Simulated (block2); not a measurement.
**F2 (fluorine) at DMRG/ANO-RCC-MB**

Aim: the vertical ionisation energy of F2 (fluorine) at DMRG/ANO-RCC-MB, from 2 runs. Input form: a Python script.

The calculation is run with block2 0.5.4.

3 further runs of the same task are left out: 1 that didn't finish, 2 set aside as unsound or not needed.

**Experimental background.**

The values below, for gaseous F₂ in its electronic ground state, are compiled in reference works and serve as a guide rather than as fine tests. The bond dissociation energy is given as 37.8 kcal/mol at 298 K [1], 156 kJ/mol [3] and 1.66 eV [2]. The last exceeds the usual zero-kelvin value of 1.60 eV by about the zero-point energy. A static calculation without spin–orbit coupling gives a well deeper than the zero-kelvin dissociation energy by about 0.09 eV: some 0.06 eV is zero-point energy, and 0.03 eV comes from the spin–orbit lowering of the two separated atoms. The dissociation enthalpy at 298 K lies about 0.04 eV above the zero-kelvin value.

The equilibrium bond length is 1.4119 Å from Raman spectroscopy [4], also listed as 1.41 Å [2]. An old value of 1.435 Å [5] is too long. The rotational constant, 0.89 cm⁻¹ [9], agrees with the shorter distance; the longer one would give about 0.86 cm⁻¹.

For the stretching vibration, the harmonic constant is 916.6 cm⁻¹ [2], and this is the number to set beside a harmonic calculation. An older value of 892 cm⁻¹ [8] lies near the observed fundamental, which anharmonicity places some 20 cm⁻¹ below the harmonic constant.

The first ionisation energy is 15.686 eV [2] or, rounded, 15.7 eV [6]; an old value of 15.83 eV [7] is high against the usual 15.7 eV. The electron affinity is 2.96 eV [10], an older value slightly below the usual 3.0–3.1 eV. It is to be compared with a calculation in which the anion is relaxed to its own, much longer bond length. The polarizability volume is 1.3 Å³ [11], a rounded older value.

Sources

[1] a printed reference work, on bond dissociation energies of gaseous molecules
[2] a printed reference work, on atomic polarizabilities and spectroscopic constants of diatomic molecules
[3] a printed reference work, on preparation and properties of halogen fluorides
[4] a printed reference work, on bond lengths and angles of gas-phase inorganic molecules
[5] a printed reference work, on semiempirical orbital calculations compared with observed diatomic molecules
[6] a printed reference work, on Hartree-Fock wave functions of diatomic molecules
[7] a printed reference work, on ionisation energies of atoms and small molecules
[8] a printed reference work, on real-space finite-difference calculations of diatomic molecules
[9] a printed reference work, on rotational energy levels and spectroscopy of linear molecules
[10] a printed reference work, on molecular dipole moments, polarizabilities and electron affinities
[11] a printed reference work, on intermolecular forces, dipole moments and molecular polarizabilities

This is context; the session makes no direct comparison.

**1. Starting point**

F2 has 2 atoms, charge 0, and is taken as a singlet. SMILES: `FF`. Geometry: relaxed at PBE0-D4/def2-TZVP.

Bond lengths: F1–F2 1.376 Å.

**2. A single-point energy at DMRG/ANO-RCC-MB**

File dmrg.py:

```python
import numpy as np
from pyscf import cc, dft, gto, mcscf, mp, scf
from pyblock2._pyscf.ao2mo import integrals as itg
from pyblock2.driver.core import DMRGDriver, SymmetryTypes

geom = """
F     -1.10341108     0.40137783    -0.55746921
F      1.10341108    -0.40137783     0.55746921
"""
mol = gto.M(
    atom=geom,
    basis="ano-rcc-mb",
    unit="bohr",
    spin=0,
    verbose=4,
    max_memory=2000,
)
print("basis functions = %d" % (mol.nao))
mf = scf.RHF(mol)
mf.conv_tol = 1e-10
mf.max_cycle = 200
mf.kernel()
if not mf.converged:
    mf = mf.newton().run(mf.mo_coeff, mf.mo_occ)
print("SCF energy = %.10f" % (mf.e_tot))
# MP2, CCSD and CCSD(T) with the same frozen core
ref = mf
pt = mp.MP2(ref, frozen=2).run()
mycc = cc.CCSD(ref, frozen=2)
mycc.max_cycle = 150
mycc.kernel()
print(f"MP2 total energy = {pt.e_tot:.10f}")
if mycc.converged:
    print("CCSD total energy = %.10f" % (mycc.e_tot))
    print(f"CCSD(T) total energy = {mycc.e_tot + mycc.ccsd_t():.10f}")
    print(f"T1 diagnostic = {mycc.get_t1_diagnostic():.4f}")
# a few density functionals on the same geometry and basis
ks = dft.RKS(mol, xc="wb97x").set(conv_tol=1e-9, verbose=3).run()
if ks.converged:
    print("E(wB97X) = %.8f" % (ks.e_tot))
ks = dft.RKS(mol, xc="m062x").set(conv_tol=1e-9, verbose=3).run()
if ks.converged:
    print(f"E(M06-2X) = {ks.e_tot:.8f}")
ks = dft.RKS(mol, xc="pbe").set(conv_tol=1e-9, verbose=3).run()
if ks.converged:
    print("E(PBE) = %.8f" % (ks.e_tot))
ks = dft.RKS(mol, xc="r2scan").set(conv_tol=1e-9, verbose=3).run()
if ks.converged:
    print(f"E(r2SCAN) = {ks.e_tot:.8f}")
# natural orbitals of MP2 give a compact matrix product state
occ_no, mo = mcscf.addons.make_natural_orbitals(mp.MP2(mf, frozen=2).run())
mf.mo_coeff = mo
ncas, n_elec, spin, ecore, h1e, g2e, orb_sym = itg.get_rhf_integrals(mf, ncore=2, ncas=8, pg_symm=False, g2e_symm=8)
drv = DMRGDriver(scratch="./tmp", symm_type=SymmetryTypes.SU2, stack_mem=1500 << 20, n_threads=1)
drv.initialize_system(n_sites=ncas, n_elec=n_elec, spin=spin, orb_sym=orb_sym)
mpo = drv.get_qc_mpo(h1e=h1e, g2e=g2e, ecore=ecore, iprint=0)
occs = np.array([1.8] * 7 + [0.2] * 1)
mps = drv.get_random_mps(tag="GS", bond_dim=50, nroots=1, occs=occs)
bond_dims = [50] * 3 + [75] * 4 + [100] * 4
noises = [0.0001] * 3 + [0.0001] * 4 + [1e-05] * 4 + [0]
thrds = [1e-09] * 11
e = drv.dmrg(mpo, mps, n_sweeps=17, tol=1e-06, bond_dims=bond_dims, noises=noises, thrds=thrds, iprint=2)
ms, dws, es = drv.get_dmrg_results()
print("DW = %.3e" % (dws[-1]))
print(f"total energy = {e:.10f}")
dm1 = drv.get_1pdm(mps)
print("NOONs =", np.round(np.linalg.eigvalsh(dm1)[::-1], 5).tolist())
c_act = mf.mo_coeff[:, 2:10]
dm_ao = c_act @ dm1 @ c_act.T + 2 * mf.mo_coeff[:, :2] @ mf.mo_coeff[:, :2].T
print("dipole / D =", np.round(scf.hf.dip_moment(mol, dm_ao, verbose=0), 4).tolist())
print(f"largest bipartite entropy = {max(drv.get_bipartite_entanglement(mps)):.4f}")
# FCI check
ci = mcscf.CASCI(mf, 8, (7, 7))
ci.fix_spin_(ss=0)
ci.fcisolver.conv_tol = 1e-10
ci.fcisolver.max_cycle = 200
ci.kernel()
print("E(FCI) = %.10f" % (ci.e_tot))
```

Command:

```
$ python dmrg.py
```

Output:

```text
[INPUT] verbose = 4
[INPUT] num. atoms = 2
[INPUT] num. electrons = 18
[INPUT] charge = 0
[INPUT] spin (= nelec alpha-beta = 2S) = 0
[INPUT] symmetry False subgroup None
[INPUT] Mole.unit = bohr
[INPUT] Symbol           X                Y                Z      unit          X                Y                Z       unit  Magmom
[INPUT]  1 F     -0.583899997813   0.212400000605  -0.295000001722 AA   -1.103411080000   0.401377830000  -0.557469210000 Bohr   0.0
[INPUT]  2 F      0.583899997813  -0.212400000605   0.295000001722 AA    1.103411080000  -0.401377830000   0.557469210000 Bohr   0.0

nuclear repulsion = 31.1594508051535
number of shells = 4
number of NR pGTOs = 82
number of NR cGTOs = 10
basis = ano-rcc-mb
ecp = {}
CPU time:         0.55
basis functions = 10

******** <class 'pyscf.scf.hf.RHF'> ********
method = RHF
initial guess = minao
damping factor = 0
level_shift factor = 0
DIIS = <class 'pyscf.scf.diis.CDIIS'>
diis_start_cycle = 1
diis_space = 8
diis_damp = 0
SCF conv_tol = 1e-10
SCF conv_tol_grad = None
SCF max_cycles = 200
direct_scf = True
direct_scf_tol = 1e-13
chkfile to save SCF result = tmpky_oanfz
max_memory 2000 MB (current use 122 MB)
Set gradient conv threshold to 1e-05
Initial guess from minao.
init E= -198.632636957553
  HOMO = -0.509169231642032  LUMO = -0.182165089061645  gap/eV = 8.89824
[... 47 lines left out ...]
CCSD converged
[... 75 lines left out ...]
 --> Site =    5-   6 .. Mmps =    3 Ndav =   1 E =   -198.6824883389 Error = 1.06e-21 FLOPS = 6.06e+06 Tdav = 0.00 T = 0.00
[... 30 lines left out ...]
 --> Site =    4-   5 .. Mmps =   11 Ndav =   1 E =   -198.7525082963 Error = 7.13e-21 FLOPS = 9.99e+07 Tdav = 0.00 T = 0.01
[... 30 lines left out ...]
 --> Site =    3-   4 .. Mmps =   10 Ndav =   1 E =   -198.7525082963 Error = 4.71e-22 FLOPS = 1.07e+08 Tdav = 0.00 T = 0.01
[... 30 lines left out ...]
 --> Site =    2-   3 .. Mmps =    8 Ndav =   1 E =   -198.7525082963 Error = 3.66e-22 FLOPS = 9.73e+07 Tdav = 0.00 T = 0.00
[... 30 lines left out ...]
 --> Site =    1-   2 .. Mmps =    6 Ndav =   1 E =   -198.7525082963 Error = 0.00e+00 FLOPS = 6.71e+07 Tdav = 0.00 T = 0.00
[... 30 lines left out ...]
 --> Site =    0-   1 .. Mmps =    3 Ndav =   1 E =   -198.7525082963 Error = 0.00e+00 FLOPS = 2.86e+07 Tdav = 0.00 T = 0.00
[... 16 lines left out ...]
 <-- Site =    5-   6 .. Mmps =    5 Ndav =   1 E =   -198.7525082963 Error = 0.00e+00 FLOPS = 7.01e+07 Tdav = 0.00 T = 0.00
 <-- Site =    4-   5 .. Mmps =    6 Ndav =   1 E =   -198.7525082963 Error = 2.89e-29 FLOPS = 8.34e+07 Tdav = 0.00 T = 0.00
 <-- Site =    3-   4 .. Mmps =    7 Ndav =   1 E =   -198.7525082963 Error = 1.78e-21 FLOPS = 1.12e+08 Tdav = 0.00 T = 0.01
 <-- Site =    2-   3 .. Mmps =    6 Ndav =   1 E =   -198.7525082963 Error = 1.55e-26 FLOPS = 8.38e+07 Tdav = 0.00 T = 0.00
 <-- Site =    1-   2 .. Mmps =    5 Ndav =   1 E =   -198.7525082963 Error = 7.51e-27 FLOPS = 3.57e+07 Tdav = 0.00 T = 0.00
 <-- Site =    0-   1 .. Mmps =    3 Ndav =   1 E =   -198.7525082963 Error = 1.29e-26 FLOPS = 6.39e+06 Tdav = 0.00 T = 0.00
[... 8 lines left out ...]
DW = 1.781e-21
total energy = -198.7525082963
NOONs = [1.99994, 1.99994, 1.99959, 1.99862, 1.99777, 1.99777, 1.88609, 0.12027]
dipole / D = [-0.0, 0.0, -0.0]
largest bipartite entropy = 0.2317

******** <class 'pyscf.mcscf.casci.CASCI'> ********
CAS (7e+7e, 8o), ncore = 2, nvir = 0
natorb = False
canonicalization = True
sorting_mo_energy = False
max_memory 2000 MB (current use 260 MB)
******** <class 'pyscf.fci.addons.SpinPenaltyFCISolver'> ********
max. cycles = 200
conv_tol = 1e-10
davidson only = True
linear dependence = 1e-12
level shift = 0.001
max iter space = 12
max_memory 2000 MB
nroots = 1
pspace_size = 400
spin = None
Density matrix diagonal elements [1.99994338 1.99994338 1.99777248 1.99777248 1.99957683 1.99812246
 1.88609795 0.12077103]
CASCI converged
CASCI E = -198.752508296637  E(CI) = -66.6639108623032  S^2 = 0.0000000
E(FCI) = -198.7525082966
```

Wall time 3.3 s (1 thread of Arm Neoverse V2, shared host); peak memory 0.25 GiB.

**3. The doublet cation: a single-point energy at DMRG/ANO-RCC-MB**

File job.py:

```python
import numpy as np
from pyscf import cc, dft, gto, mcscf, mp, scf
from pyblock2._pyscf.ao2mo import integrals as itg
from pyblock2.driver.core import DMRGDriver, SymmetryTypes
from scipy.stats import linregress

geom = """
F     -0.583900     0.212400    -0.295000
F      0.583900    -0.212400     0.295000
"""
mol = gto.M(
    atom=geom,
    basis="ano-rcc-mb",
    charge=1,
    spin=1,
    verbose=4,
)
print("nao                     : %d" % (mol.nao))
mf = scf.ROHF(mol)
mf.conv_tol = 1e-10
mf.max_cycle = 200
mf.kernel()
if not mf.converged:
    mf = mf.newton().run(mf.mo_coeff, mf.mo_occ)
print(f"reference energy        : {mf.e_tot:.10f}")
ref = scf.UHF(mol).run(mf.make_rdm1(), conv_tol=1e-10)
pt = mp.MP2(ref, frozen=2).run()
mycc = cc.CCSD(ref, frozen=2)
mycc.max_cycle = 150
mycc.kernel()
print(f"E(MP2)                  : {pt.e_tot:.10f}")
if mycc.converged:
    print("E(CCSD)                 : %.10f" % (mycc.e_tot))
    print(f"E(CCSD(T))              : {mycc.e_tot + mycc.ccsd_t():.10f}")
ks = dft.UKS(mol, xc="wb97x").set(conv_tol=1e-9, verbose=3).run(mf.make_rdm1())
if ks.converged:
    print(f"E(wB97X)                : {ks.e_tot:.8f}")
ks = dft.UKS(mol, xc="m062x").set(conv_tol=1e-9, verbose=3).run(mf.make_rdm1())
if ks.converged:
    print("E(M06-2X)               : %.8f" % (ks.e_tot))
ks = dft.UKS(mol, xc="pbe").set(conv_tol=1e-9, verbose=3).run(mf.make_rdm1())
if ks.converged:
    print(f"E(PBE)                  : {ks.e_tot:.8f}")
ks = dft.UKS(mol, xc="r2scan").set(conv_tol=1e-9, verbose=3).run(mf.make_rdm1())
if ks.converged:
    print(f"E(r2SCAN)               : {ks.e_tot:.8f}")
occ_no, mo = mcscf.addons.make_natural_orbitals(mp.MP2(mf.to_uhf(), frozen=2).run())
mf.mo_coeff = mo
ncas, n_elec, spin, ecore, h1e, g2e, orb_sym = itg.get_rhf_integrals(mf, ncore=2, ncas=8, pg_symm=False, g2e_symm=1)
dmrg = DMRGDriver(scratch="./tmp", symm_type=SymmetryTypes.SU2, stack_mem=1500 << 20, n_threads=1)
idx = dmrg.orbital_reordering(h1e, g2e, method="gaopt")
print("orbital order:", idx.tolist())
h1e = h1e[np.ix_(idx, idx)]
g2e = g2e[np.ix_(idx, idx, idx, idx)]
orb_sym = np.array(orb_sym)[idx]
dmrg.initialize_system(n_sites=ncas, n_elec=n_elec, spin=spin, orb_sym=orb_sym)
mpo = dmrg.get_qc_mpo(h1e=h1e, g2e=g2e, ecore=ecore, iprint=0)
occs = np.array([1.7] * 6 + [1.0] * 1 + [0.3] * 1)[idx]
psi = dmrg.get_random_mps(tag="GS", bond_dim=50, nroots=1, occs=occs)
bond_dims = [50] * 3 + [75] * 3 + [100] * 2
noises = [0.0001] * 3 + [0.0001] * 3 + [1e-05] * 2 + [0]
thrds = [1e-07] * 8
e = dmrg.dmrg(mpo, psi, n_sweeps=14, tol=1e-06, bond_dims=bond_dims, noises=noises, thrds=thrds, iprint=1)
ms, dws, es = dmrg.get_dmrg_results()
print("max discarded weight    : %.3e" % (dws[-1]))
print("final energy            : %.10f" % (e))
dm1 = dmrg.get_1pdm(psi)
print("occupation numbers      :", np.round(np.linalg.eigvalsh(dm1)[::-1], 5).tolist())
c_act = mf.mo_coeff[:, 2:10][:, idx]
dm_ao = c_act @ dm1 @ c_act.T + 2 * mf.mo_coeff[:, :2] @ mf.mo_coeff[:, :2].T
print("dipole / D              :", np.round(scf.hf.dip_moment(mol, dm_ao, verbose=0), 4).tolist())
print(f"largest bipartite entropy: {max(dmrg.get_bipartite_entanglement(psi)):.4f}")
psi = dmrg.adjust_mps(psi, dot=2)[0]
back = [90, 75, 60, 45]
dmrg.dmrg(mpo, psi, n_sweeps=4 * len(back), tol=0, bond_dims=[m for m in back for _ in range(4)], noises=[0] * (4 * len(back)), thrds=[1e-9] * (4 * len(back)), iprint=1)
ms, dws, es = dmrg.get_dmrg_results()
ms, dws, es = ms[3::4], dws[3::4], np.array(es)[3::4, 0]
fit = linregress(dws, es)
print("bond dimensions         :", np.round(ms, 1).tolist())
print("DW(M)                   :", np.round(dws, 12).tolist())
print("energies at each M      :", np.round(es, 9).tolist())
print(f"E(DW -> 0)              : {fit.intercept:.8f}")
print("extrapolation error     : %.3e" % (abs(fit.intercept - es.min()) / 5))
ci = mcscf.CASCI(mf, 8, (7, 6))
ci.fix_spin_(ss=0.75)
ci.fcisolver.conv_tol = 1e-10
ci.fcisolver.max_cycle = 200
ci.kernel()
print(f"FCI energy              : {ci.e_tot:.10f}")
```

Command:

```
$ python job.py
```

Output:

```text
[INPUT] verbose = 4
[INPUT] num. atoms = 2
[INPUT] num. electrons = 17
[INPUT] charge = 1
[INPUT] spin (= nelec alpha-beta = 2S) = 1
[INPUT] symmetry False subgroup None
[INPUT] Mole.unit = angstrom
[INPUT] Symbol           X                Y                Z      unit          X                Y                Z       unit  Magmom
[INPUT]  1 F     -0.583900000000   0.212400000000  -0.295000000000 AA   -1.103411084134   0.401377828858  -0.557469206747 Bohr   0.0
[INPUT]  2 F      0.583900000000  -0.212400000000   0.295000000000 AA    1.103411084134  -0.401377828858   0.557469206747 Bohr   0.0

nuclear repulsion = 31.1594507629376
number of shells = 4
number of NR pGTOs = 82
number of NR cGTOs = 10
basis = ano-rcc-mb
ecp = {}
CPU time:         0.83
nao                     : 10

******** <class 'pyscf.scf.rohf.ROHF'> ********
method = ROHF
initial guess = minao
damping factor = 0
level_shift factor = 0
DIIS = <class 'pyscf.scf.diis.CDIIS'>
diis_start_cycle = 1
diis_space = 8
diis_damp = 0
SCF conv_tol = 1e-10
SCF conv_tol_grad = None
SCF max_cycles = 200
direct_scf = True
direct_scf_tol = 1e-13
chkfile to save SCF result = tmp8pruiaj_
max_memory 1800 MB (current use 144 MB)
num. doubly occ = 8  num. singly occ = 1
Set gradient conv threshold to 1e-05
init E= -198.632636953983
  HOMO = -0.509169232106763  LUMO = -0.182165091093211  gap/eV = 8.89824
[... 11 lines left out ...]
converged SCF energy = -197.98518777468
reference energy        : -197.9851877747
[... 40 lines left out ...]
converged SCF energy = -197.985334642907  <S^2> = 0.75036202  2S+1 = 2.000362
[... 22 lines left out ...]
Init t2, MP2 energy = -0.119220274964575
[... 14 lines left out ...]
UCCSD converged
[... 14 lines left out ...]
converged SCF energy = -198.79500843329  <S^2> = 0.75009147  2S+1 = 2.0000915
[... 10 lines left out ...]
converged SCF energy = -198.75755232837  <S^2> = 0.75003949  2S+1 = 2.0000395
[... 10 lines left out ...]
converged SCF energy = -198.689956862994  <S^2> = 0.75004588  2S+1 = 2.0000459
[... 10 lines left out ...]
converged SCF energy = -198.766849988717  <S^2> = 0.75013359  2S+1 = 2.0001336
[... 39 lines left out ...]
max discarded weight    : 8.124e-22
final energy            : -198.1254173109
[... 1 line left out ...]
dipole / D              : [-0.0, 0.0, -0.0]
[... 38 lines left out ...]
Sweep =   12 | Direction = backward | Bond dimension =   45 | Noise =  0.00e+00 | Dav threshold =  1.00e-09
Time elapsed =      0.547 | E =    -198.1254173824 | DE = -2.84e-14 | DW = 5.23606e-25

Sweep =   13 | Direction =  forward | Bond dimension =   45 | Noise =  0.00e+00 | Dav threshold =  1.00e-09
Time elapsed =      0.589 | E =    -198.1254173824 | DE = -2.84e-14 | DW = 8.24667e-21

Sweep =   14 | Direction = backward | Bond dimension =   45 | Noise =  0.00e+00 | Dav threshold =  1.00e-09
Time elapsed =      0.629 | E =    -198.1254173824 | DE = -1.42e-14 | DW = 7.46610e-21

Sweep =   15 | Direction =  forward | Bond dimension =   45 | Noise =  0.00e+00 | Dav threshold =  1.00e-09
Time elapsed =      0.672 | E =    -198.1254173824 | DE = 4.26e-14 | DW = 8.63506e-21

bond dimensions         : [90, 75, 60, 45]
DW(M)                   : [0.0, 0.0, 0.0, 0.0]
energies at each M      : [-198.125417382, -198.125417382, -198.125417382, -198.125417382]
E(DW -> 0)              : -198.12541738
extrapolation error     : 1.137e-14

******** <class 'pyscf.mcscf.casci.CASCI'> ********
CAS (7e+6e, 8o), ncore = 2, nvir = 0
natorb = False
canonicalization = True
sorting_mo_energy = False
max_memory 1800 MB (current use 284 MB)
******** <class 'pyscf.fci.addons.SpinPenaltyFCISolver'> ********
max. cycles = 200
conv_tol = 1e-10
davidson only = True
linear dependence = 1e-12
level shift = 0.001
max iter space = 12
max_memory 1800 MB
nroots = 1
pspace_size = 400
spin = None
Density matrix diagonal elements [1.99937715 1.99649144 1.99876805 1.99505177 1.92538539 1.8734701
 1.07319164 0.13826445]
CASCI converged
CASCI E = -198.125417382612  E(CI) = -66.0353538361746  S^2 = 0.7500000
FCI energy              : -198.1254173826
```

It took 6.6 s on 1 thread of Arm Neoverse V2, shared host; peak memory 0.27 GiB.

**4. Summary of results**

At DMRG/ANO-RCC-MB, 2 core orbitals frozen:

| quantity | value |
| --- | --- |
| run 1, DMRG/ANO-RCC-MB: total energy | -198.75251 Eh |
| run 1, DMRG/ANO-RCC-MB: dipole moment (of the density that the program reports) | 0.00 D |
| run 1, DMRG/ANO-RCC-MB: T1 diagnostic of the CCSD step | 0.004 |
| doublet cation: total energy | -198.12542 Eh |
| vertical ionisation energy (to the doublet cation) | 17.064 eV |

In words: The vertical ionisation energy comes to 17.06 eV (1646 kJ/mol). In a minimal basis such a difference can be off by several eV, whatever the method. The basis (run 1, DMRG/ANO-RCC-MB) was made for a relativistic Hamiltonian, but the run is non-relativistic. The basis (doublet cation) was made for a relativistic Hamiltonian, but the run is non-relativistic.
